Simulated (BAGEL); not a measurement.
# One shape, several levels: doublet [Cl2]−

We compute a comparison of 5 runs (UHF/STO-3G, UHF/3-21G, ROHF/6-31G*, UHF/6-31G*, ROHF/aug-cc-pVTZ) of doublet [Cl2]−. 

The calculation is run with BAGEL 1.2.2.

4 further runs of the same task are left out: 1 that didn't finish, 3 set aside as unsound or not needed. Runs told in other sessions of the task aren't counted.

**Experimental background.**

Molecular chlorine, $\mathrm{Cl_2}$: measured properties

Chlorine is a diatomic gas under ordinary conditions. The values below are compiled ones from reference works and describe the gaseous molecule.

Spectroscopy gives an equilibrium bond length of $0.1989\ \mathrm{nm}$ [7]. Another compilation has $1.99\ \text{Å}$ [2], and an old value from band spectra is $1.98\ \text{Å}$ [8]. The harmonic constant of the stretching vibration is listed as $559.7\ \mathrm{cm^{-1}}$ [2]. An older spectroscopic value of $564.9\ \mathrm{cm^{-1}}$ [7] is doubtful, since it lies above the usual harmonic constant of about $560\ \mathrm{cm^{-1}}$, and the observed fundamental is lower still.

The spectroscopic dissociation energy $D_0$ is $2.481\ \mathrm{eV}$ [7]. The bond dissociation energy at $298\ \mathrm{K}$, from thermochemical data, is $58.2\ \mathrm{kcal/mol}$ [5], or about $2.5\ \mathrm{eV}$; the same figure is also tabulated simply as the bond energy [6]. The value at $298\ \mathrm{K}$ is expected to exceed $D_0$ by about $0.04\ \mathrm{eV}$, because it includes the thermal enthalpy of the atoms and the molecule. A static calculation without spin-orbit coupling should give a well deeper than $D_0$ by roughly $0.1\ \mathrm{eV}$, about one third of it from zero-point energy and the rest from the spin-orbit lowering of the two free atoms.

The first ionization energy is given as $11.48 \pm 0.01\ \mathrm{eV}$ [1] and as $11.50\ \mathrm{eV}$ [2]. For the electron affinity there are two older values, $2.44\ \mathrm{eV}$ [13] and $2.5\ \mathrm{eV}$ [12]. Both are close to the accepted adiabatic affinity of about $2.4\ \mathrm{eV}$; the vertical affinity is much smaller, as the bond lengthens considerably in the anion.

The mean polarizability volume is $4.50\ \text{Å}^3$ from molar refraction [11]. Other compiled values are $4.6 \times 10^{-30}\ \mathrm{m^3}$ [10] and an older $46.1 \times 10^{-25}\ \mathrm{cm^3}$ [9], which agree with each other at about $4.6\ \text{Å}^3$.

The molar heat capacity of the gas at constant pressure is $34.13\ \mathrm{J\,K^{-1}\,mol^{-1}}$ at $288.15\ \mathrm{K}$ and $1\ \mathrm{atm}$ [4]. At constant volume it is $6.01\ \mathrm{cal\,K^{-1}\,mol^{-1}}$ at room temperature [3], slightly below the usual value of roughly $6.1$ in the same unit.

Sources

[1] a printed reference work, on ionization potentials of molecular species
[2] a printed reference work, on atomic polarizabilities and spectroscopic constants of diatomic molecules
[3] a printed reference work, on kinetic theory and specific heats of gases
[4] a printed reference work, on heat capacities of gases and energy equipartition
[5] a printed reference work, on bond dissociation energies of gaseous molecules
[6] a printed reference work, on lone pairs, electronegativity and diatomic bond energies
[7] a printed reference work, on molecular spectroscopy data for small molecules
[8] a printed reference work, on interatomic potentials and constants of diatomic molecules
[9] a printed reference work, on high-pressure gas chromatography with supercritical mobile phases
[10] a printed reference work, on induced dipole interactions and molecular polarizabilities
[11] a printed reference work, on dipole moments and polarizabilities of small molecules
[12] a printed reference work, on ionization and excitation processes in gas plasmas
[13] a printed reference work, on molecular dipole moments, polarizabilities and electron affinities

The runs below aren't set against these values.

**1. The molecule**

[Cl2]− has 2 atoms, charge -1, and is taken as a doublet. As SMILES of the parent species, `ClCl`. The shape is that of a GFN2-xTB optimisation. That shape belongs to the parent species and isn't relaxed for this state.

Bond lengths: Cl1–Cl2 2.016 Å.

**2. The energy at UHF/STO-3G (density fitting with qzvpp-jkfit) (run 1)**

Contents of input.json:

```json
{ "bagel": [

{
  "title": "molecule",
  "basis": "sto-3g",
  "df_basis": "qzvpp-jkfit",
  "angstrom": true,
  "geometry": [
    { "atom": "Cl", "xyz": [    0.859850,   -0.286310,    0.440860 ] },
    { "atom": "Cl", "xyz": [   -0.859850,    0.286310,   -0.440860 ] }
  ]
},
{ "title": "uhf", "charge": -1, "nopen": 1 },
{ "title": "print", "file": "orbitals.molden", "orbitals": true }

]}
```

Run with:

```sh
BAGEL_NUM_THREADS=1 BAGEL input.json > input.out
```

Output:

```text
* using 1 threads per process

  ===============================================================
  ===============================================================

  *** Geometry ***

  { "atom" : "Cl", "xyz" : [      1.624881,     -0.541047,      0.833105 ] },
  { "atom" : "Cl", "xyz" : [     -1.624881,      0.541047,     -0.833105 ] },

  Number of auxiliary basis functions:      256

  Since a DF basis is specified, we compute 2- and 3-index integrals:
    o Being stored without compression. Storage requirement is 0.001 GB

  Number of basis functions:       18
  Number of electrons      :       34

    * METHOD: MOLECULE                             0.03

  *** Open-shell HF ***

  === Nuclear Repulsion ===
    75.8738341152

      * DIIS with orbital gradients will be used.

  === UHF iteration (sto-3g) ===
      0       -908.99366160          0.00372701           0.01
      1       -908.99404993          0.00054872           0.01
      2       -908.99407647          0.00015090           0.01
      3       -908.99407904          0.00000960           0.03
      4       -908.99407905          0.00000002           0.01
      5       -908.99407905          0.00000000           0.01
    * SCF iteration converged.

    * S^2 (UHF) is 0.7500

    * Permanent dipole moment:
           (    0.000000,    -0.000000,     0.000000) a.u.

    * METHOD: UHF                                  0.07

    * METHOD: PRINT                                0.00

  ===============================================================
```

Wall time 0.36 s (1 thread of Arm Neoverse V2, shared host); peak memory 0.14 GiB.

**3. A single-point energy at UHF/3-21G (density fitting with qzvpp-jkfit) (run 2)**

Contents of input.json:

```json
{ "bagel" : [

{
  "title" : "molecule",
  "basis" : "3-21g",
  "df_basis" : "qzvpp-jkfit",
  "angstrom" : "true",
  "geometry" : [
    { "atom" : "Cl", "xyz" : [       0.859850,      -0.286310,       0.440860 ] },
    { "atom" : "Cl", "xyz" : [      -0.859850,       0.286310,      -0.440860 ] }
  ]
},

{
  "title" : "uhf",
  "charge" : -1,
  "nopen" : 1
},

{
  "title" : "print",
  "file" : "orbitals.molden",
  "orbitals" : "true"
}

]}
```

Run with:

```sh
BAGEL_NUM_THREADS=1 BAGEL input.json > input.out
```

Output:

```text
* using 1 threads per process

  ===============================================================
  ===============================================================

  *** Geometry ***

  { "atom" : "Cl", "xyz" : [      1.624881,     -0.541047,      0.833105 ] },
  { "atom" : "Cl", "xyz" : [     -1.624881,      0.541047,     -0.833105 ] },

  Number of auxiliary basis functions:      256

  Since a DF basis is specified, we compute 2- and 3-index integrals:
    o Being stored without compression. Storage requirement is 0.001 GB

  Number of basis functions:       26
  Number of electrons      :       34

    * METHOD: MOLECULE                             0.04

  *** Open-shell HF ***

  === Nuclear Repulsion ===
    75.8738341152

      * DIIS with orbital gradients will be used.

  === UHF iteration (3-21g) ===
      0       -914.52274808          0.01944462           0.01
      1       -914.55010112          0.00549315           0.01
      2       -914.55205218          0.00138941           0.01
      3       -914.55221342          0.00013939           0.01
      4       -914.55222742          0.00003446           0.01
      5       -914.55222910          0.00000608           0.01
      6       -914.55222917          0.00000057           0.01
      7       -914.55222917          0.00000018           0.01
      8       -914.55222917          0.00000003           0.01
      9       -914.55222917          0.00000000           0.01
    * SCF iteration converged.

    * S^2 (UHF) is 0.7542

    * Permanent dipole moment:
           (    0.000000,    -0.000000,     0.000000) a.u.

    * METHOD: UHF                                  0.14

    * METHOD: PRINT                                0.00

  ===============================================================
```

Wall time 0.42 s (1 thread of Arm Neoverse V2, shared host); peak memory 0.14 GiB.

Run 3 isn't shown in full; the table further down has it.

**4. The energy at UHF/6-31G(d) (density fitting with qzvpp-jkfit, spherical functions) (run 4)**

input.json: that of step 3 with these lines changed.

```diff
@@ -4,5 +4,5 @@
   "title" : "molecule",
-  "basis" : "3-21g",
+  "basis" : "6-31gs.json",
   "df_basis" : "qzvpp-jkfit",
-  "angstrom" : "true",
+  "angstrom" : true,
   "geometry" : [
@@ -22,3 +22,3 @@
   "file" : "orbitals.molden",
-  "orbitals" : "true"
+  "orbitals" : true
 }
```

The basis set 6-31G* is read from a file made from the Basis Set Exchange's data (not shown).

Run with:

```sh
BAGEL_NUM_THREADS=1 BAGEL input.json > input.out
```

Output:

```text
* using 1 threads per process

  ===============================================================
  ===============================================================

  *** Geometry ***

  { "atom" : "Cl", "xyz" : [      1.624881,     -0.541047,      0.833105 ] },
  { "atom" : "Cl", "xyz" : [     -1.624881,      0.541047,     -0.833105 ] },

  Number of auxiliary basis functions:      256

  Since a DF basis is specified, we compute 2- and 3-index integrals:
    o Being stored without compression. Storage requirement is 0.003 GB

  Number of basis functions:       36
  Number of electrons      :       34

    * METHOD: MOLECULE                             0.04

  *** Open-shell HF ***

  === Nuclear Repulsion ===
    75.8738341152

      * DIIS with orbital gradients will be used.

  === UHF iteration (6-31gs.json) ===
      0       -918.88076590          0.01500361           0.01
      1       -918.91568935          0.00539651           0.01
      2       -918.91827029          0.00238727           0.01
      3       -918.91859734          0.00022670           0.01
      4       -918.91862726          0.00005865           0.01
      5       -918.91863107          0.00001430           0.01
      6       -918.91863154          0.00000349           0.01
      7       -918.91863156          0.00000080           0.01
      8       -918.91863156          0.00000009           0.01
      9       -918.91863156          0.00000003           0.01
     10       -918.91863156          0.00000001           0.01
    * SCF iteration converged.

    * S^2 (UHF) is 0.7584

    * Permanent dipole moment:
           (    0.000000,    -0.000000,     0.000000) a.u.

    * METHOD: UHF                                  0.18

    * METHOD: PRINT                                0.00

  ===============================================================
```

Run time: 0.46 s. Hardware: 1 thread of Arm Neoverse V2, shared host; peak memory 0.14 GiB.

**5. A single-point energy at ROHF/aug-cc-pVTZ (density fitting with qzvpp-jkfit) (run 5)**

Contents of hf.json:

```json
{ "bagel" : [

{
  "title" : "molecule",
  "basis" : "aug-cc-pvtz.json",
  "df_basis" : "qzvpp-jkfit",
  "angstrom" : true,
  "geometry" : [
    { "atom" : "Cl", "xyz" : [    0.859850,   -0.286310,    0.440860 ] },
    { "atom" : "Cl", "xyz" : [   -0.859850,    0.286310,   -0.440860 ] }
  ]
},
{
  "title" : "rohf",
  "charge" : -1,
  "nopen" : 1
},
{
  "title" : "print",
  "file" : "orbitals.molden",
  "orbitals" : true
}

]}
```

The basis set aug-cc-pVTZ is read from a file made from the Basis Set Exchange's data (not shown).

Run with:

```sh
BAGEL_NUM_THREADS=1 BAGEL hf.json > hf.out
```

Output:

```text
* using 1 threads per process

  ===============================================================
  ===============================================================

  *** Geometry ***

  { "atom" : "Cl", "xyz" : [      1.624881,     -0.541047,      0.833105 ] },
  { "atom" : "Cl", "xyz" : [     -1.624881,      0.541047,     -0.833105 ] },

  Number of auxiliary basis functions:      256

  Since a DF basis is specified, we compute 2- and 3-index integrals:
    o Being stored without compression. Storage requirement is 0.020 GB

  Number of basis functions:      100
  Number of electrons      :       34

    * METHOD: MOLECULE                             0.08

  *** Open-shell HF ***

  === Nuclear Repulsion ===
    75.8738341152

      * DIIS with orbital gradients will be used.

  === ROHF iteration (aug-cc-pvtz.json) ===
      0       -918.95973300          0.01378620           0.06
      1       -918.99898199          0.00788614           0.06
      2       -919.00454323          0.00394734           0.06
      3       -919.00615802          0.00051868           0.06
      4       -919.00624355          0.00019570           0.06
      5       -919.00625577          0.00005031           0.06
      6       -919.00625882          0.00001602           0.06
      7       -919.00625775          0.00000534           0.06
      8       -919.00625748          0.00000040           0.06
      9       -919.00625729          0.00000016           0.06
     10       -919.00625730          0.00000004           0.06
     11       -919.00625729          0.00000001           0.06
    * SCF iteration converged.

    * S^2 (ROHF) is 0.7500

    * Permanent dipole moment:
           (   -0.000000,     0.000000,    -0.000000) a.u.

    * METHOD: ROHF                                 0.75

    * METHOD: PRINT                                0.02

  ===============================================================
```

Run time: 1.1 s. Hardware: 1 thread of Arm Neoverse V2, shared host; peak memory 0.14 GiB.

**6. All runs side by side**

| run | level | energy (Eh) | ⟨S²⟩ | wall time |
| --- | --- | --- | --- | --- |
| 1 | UHF/STO-3G (density fitting with qzvpp-jkfit) | -908.994079 | 0.750 | 0.36 s |
| 2 | UHF/3-21G (density fitting with qzvpp-jkfit) | -914.552229 | 0.754 | 0.42 s |
| 3 | ROHF/6-31G* (density fitting with qzvpp-jkfit, spherical functions) | -918.914239 | 0.750 | 0.44 s |
| 4 | UHF/6-31G* (density fitting with qzvpp-jkfit, spherical functions) | -918.918632 | 0.758 | 0.46 s |
| 5 | ROHF/aug-cc-pVTZ (density fitting with qzvpp-jkfit) | -919.006257 | 0.750 | 1.1 s |

**7. Outcome**

| quantity | value |
| --- | --- |
| run 5: total energy | -919.00626 Eh |
| run 5: ⟨S²⟩ | 0.750 |

What this shows: In run 1 the basis is minimal, so the values are rough. All runs together took 2.8 s, the longest 1.1 s.
